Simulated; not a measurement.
# One shape, several levels: SOF2 (thionyl fluoride)

We compute a comparison of 6 runs (HF/STO-3G, r2SCAN/STO-3G, MP2/STO-3G, CCSDT/STO-3G, CCSD/STO-3G, CCSD(T)/STO-3G) of SOF2 (thionyl fluoride). 

The results are computed with an electronic-structure code.

70 further runs of the same task are left out: 9 that didn't finish, 61 set aside as unsound or not needed.

**Experimental background.**

Rotational spectroscopy of the gas gives, in the A-reduction, $A = 8614.8$ MHz, $B = 8356.95$ MHz and $C = 4952.94$ MHz, as compiled in a reference work [4]. These constants include vibrational averaging, which usually leaves them a few tenths of a percent below those of the static equilibrium structure. That difference far exceeds the last digits quoted, so a calculation without vibrational corrections should not be judged by them.

The molecule is pyramidal, with sulfur at the apex. Compiled bond lengths are $141.2$ pm for S–O [1] and $1.585 \pm 0.005$ Å for S–F [2]. The F–S–O angle is $106.8^\circ$ [1] and the F–S–F angle $92.8 \pm 1^\circ$ [2]. A rigid molecule built from these four values, with the most abundant isotopes, reproduces the three rotational constants to roughly $0.1\,\%$. This shows that the figures are mutually consistent, but not that they are independent.

The total dipole moment is $1.63$ D, also a compiled value [3]. By symmetry it lies in the mirror plane that contains the S–O bond.

The F 1s binding energy depends most on an outside calibration. Gas-phase photoelectron spectroscopy with Mg K$\alpha$ radiation puts it at $693.6$ eV, on a scale where F 1s of CHF$_3$ lies at $694.4$ eV [5]. Any revision of that reference moves the value equally. A Hartree–Fock orbital energy omits the relaxation around the core hole and so overestimates the binding energy.

Sources

[1] a printed reference work, on bond angles and electron pair repulsion in molecules
[2] a printed reference work, on bond lengths and angles of inorganic molecules
[3] a printed reference work, on dielectric and dipole properties of inorganic substances
[4] a printed reference work, on rotational and centrifugal distortion constants of asymmetric rotors
[5] a printed reference work, on fluorine core-level binding energies from photoelectron spectroscopy

This is context; the session makes no direct comparison.

### Step 1. Starting point

SOF2 has 4 atoms, charge 0, and is taken as a singlet. As SMILES, `O=S(F)F`. The F3–S2 distance was set to 2.382 Å, away from the relaxed value. At this shape a bond of the SMILES string is far longer than usual.

Bond lengths: O1–S2 1.419 Å, S2–F4 1.588 Å. Angles: O1–S2–F4 106.4°.

### Step 2. A single-point energy at HF/STO-3G (run 1)

File job.yaml:

```yaml
crystal:
  periodic: [false, false, false]
  atoms:
    - {symbol: O, position_ang: [1.418935, -0.548581, -1.140846]}
    - {symbol: S, position_ang: [0.335235, -1.041381, -0.368746]}
    - {symbol: F, position_ang: [-1.124400, 0.804200, 0.000400]}
    - {symbol: F, position_ang: [0.829835, -1.059781, 1.140054]}
basis:
  gaussian:
    orbitals: STO-3G
hamiltonian:
  xc: hf
accuracy: high
```

Command:

```sh
dft run job.yaml --threads 1 --pin off --max-ram 2610MiB --events-out events.jsonl --progress --plain --runs-dir runs
```

The program printed:

```text
Warning: RAYON_NUM_THREADS=1 ignored (pool sized by the plan → 1); use --threads N
Functional definition: HF
  name "HF"
  exchange = exact_x
  correlation = 0
441 factors; integrals over basis functions are off by at most 2.8e-8 eV
mean field evaluation 1: about -18024.5360 eV, gradient 3.2e1 eV
mean field evaluation 2: about -18024.6405 eV, gradient 3.2e1 eV
mean field evaluation 4: about -18032.1064 eV, gradient 1.8e1 eV
mean field evaluation 8: about -18033.4115 eV, gradient 2.0e-1 eV
mean field evaluation 16: about -18033.4012 eV, gradient 2.9e-8 eV
mean field evaluation 32: about -18033.1399 eV, gradient 4.3e0 eV
mean field -18033.40118208 eV, -662.7152699631 hartree, gradient 2.9e-8 eV, S^2 0.000000; 0 other end points of the search recorded, 0 dependent functions left out
reference -18033.40118208 eV, -662.7152699631 hartree; 21, 21 occupied and 3, 3 virtual orbitals, 441 factors
Total energy: -18033.40118208 eV, -662.7152699631 hartree
```

Wall time 0.18 s (1 thread of Arm Neoverse V1, shared host).

### Step 3. A single-point energy at r2SCAN/STO-3G (run 2)

Edit job.yaml of step 2 so:

```diff
@@ -1 +1,4 @@
+basis:
+  gaussian:
+    orbitals: STO-3G
 crystal:
@@ -7,7 +10,5 @@
     - {symbol: F, position_ang: [0.829835, -1.059781, 1.140054]}
-basis:
-  gaussian:
-    orbitals: STO-3G
+total_charge: 0
 hamiltonian:
-  xc: hf
+  xc: r2scan
 accuracy: high
```

Command:

```sh
dft run job.yaml --threads 1 --pin off --max-ram 2610MiB --events-out events.jsonl --progress --plain --runs-dir runs
```

The program printed:

```text
Warning: RAYON_NUM_THREADS=1 ignored (pool sized by the plan → 1); use --threads N
Functional definition: r2SCAN
  name "r2SCAN"
  parameter k0 = 0.174
  parameter k1 = 0.065
  parameter a1 = 4.9479
  exchange = r2scan_x(k0 = k0, k1 = k1, a1 = a1)
  correlation = r2scan_c
441 factors; integrals over basis functions are off by at most 2.8e-8 eV
mean field evaluation 1: about -18068.4737 eV, gradient 4.2e1 eV
mean field evaluation 2: about -17713.3475 eV, gradient 6.7e1 eV
mean field evaluation 4: about -18064.5038 eV, gradient 4.1e1 eV
mean field evaluation 8: about -18079.5691 eV, gradient 9.9e-2 eV
mean field evaluation 16: about -18058.3598 eV, gradient 1.4e1 eV
mean field -18079.56916441 eV, -664.4119120200 hartree, gradient 2.8e-8 eV, S^2 0.000000; 0 other end points of the search recorded, 0 dependent functions left out
reference -18079.56916456 eV, -664.4119120253 hartree; 21, 21 occupied and 3, 3 virtual orbitals, 441 factors
Total energy: -18079.56916456 eV, -664.4119120253 hartree
```

Wall time 3.6 s (1 thread of Arm Neoverse V1, shared host); peak memory 0.14 GiB.

Runs 3 to 5 aren't shown in full; the table further down has their settings and results.

### Step 4. The energy at CCSD(T)/STO-3G (run 6)

File input.yaml:

```yaml
crystal:
  periodic: [false, false, false]
  atoms:
    - {symbol: O, position_ang: [1.418935, -0.548581, -1.140846]}
    - {symbol: S, position_ang: [0.335235, -1.041381, -0.368746]}
    - {symbol: F, position_ang: [-1.124400, 0.804200, 0.000400]}
    - {symbol: F, position_ang: [0.829835, -1.059781, 1.140054]}
basis:
  gaussian: {orbitals: STO-3G}
correlation: {method: ccsd_t, frozen_orbitals: {F: 1, O: 1, S: 5}}
accuracy: high
scf: {omitted_lower_state_checks: [cluster_reference, increment]}
```

Command:

```sh
dft run input.yaml --threads 1 --pin off --max-ram 2610MiB --events-out events.jsonl --progress --plain --runs-dir runs
```

The program printed:

```text
Warning: RAYON_NUM_THREADS=1 ignored (pool sized by the plan → 1); use --threads N
[... 13 lines left out ...]
8 core orbitals not correlated: weight in the atoms' cores, before any rotation towards them, 1.000 or more for the frozen orbitals, at most 0.000 for the correlated occupied ones
[... 57 lines left out ...]
WARN: these amplitudes may be one of several solutions (largest doubles amplitude 0.65, level shift 12.21 eV)
Total energy: -18041.57322968 eV, -663.0155871731 hartree
Checks for a lower state left out: cluster_reference, increment
```

Wall time 0.46 s (1 thread of Arm Neoverse V1, shared host).

### Step 5. All runs side by side

```csv
run,level,frozen core orbitals,energy (Eh),wall time
1,HF/STO-3G,–,-662.715270,0.18 s
2,r2SCAN/STO-3G,–,-664.411912,3.6 s
3,MP2/STO-3G,8,-662.938140,0.32 s
4,CCSDT/STO-3G,8,-663.009346,0.95 s
5,CCSD/STO-3G,8,-662.986604,0.44 s
6,CCSD(T)/STO-3G,8,-663.015587,0.46 s
```

### Step 6. What came out

| quantity | value |
| --- | --- |
| run 6: total energy | -663.01559 Eh |
| run 6: correlation energy (8 core orbitals frozen) | -300.3 mEh |
| run 6: (T) correction | -28.98 mEh |
| run 6: T1 diagnostic | 0.034 |

Below the HF energy at the same shape and in the same basis (STO-3G): MP2 -222.9 mEh; CCSDT -294.1 mEh; CCSD -271.3 mEh; CCSD(T) -300.3 mEh. In runs 5, 6 the T1 diagnostic is large, so a single reference may not serve. In runs 3, 4, 5, 6 the log says that unrestricted orbitals would lower the reference, so the values rest on an unstable closed-shell determinant (other closed-shell runs at this shape may share the fault). In runs 1, 2, 3, 4, 5, 6 the basis is minimal, so the values are rough. All runs together took 6 s, the longest 3.6 s.
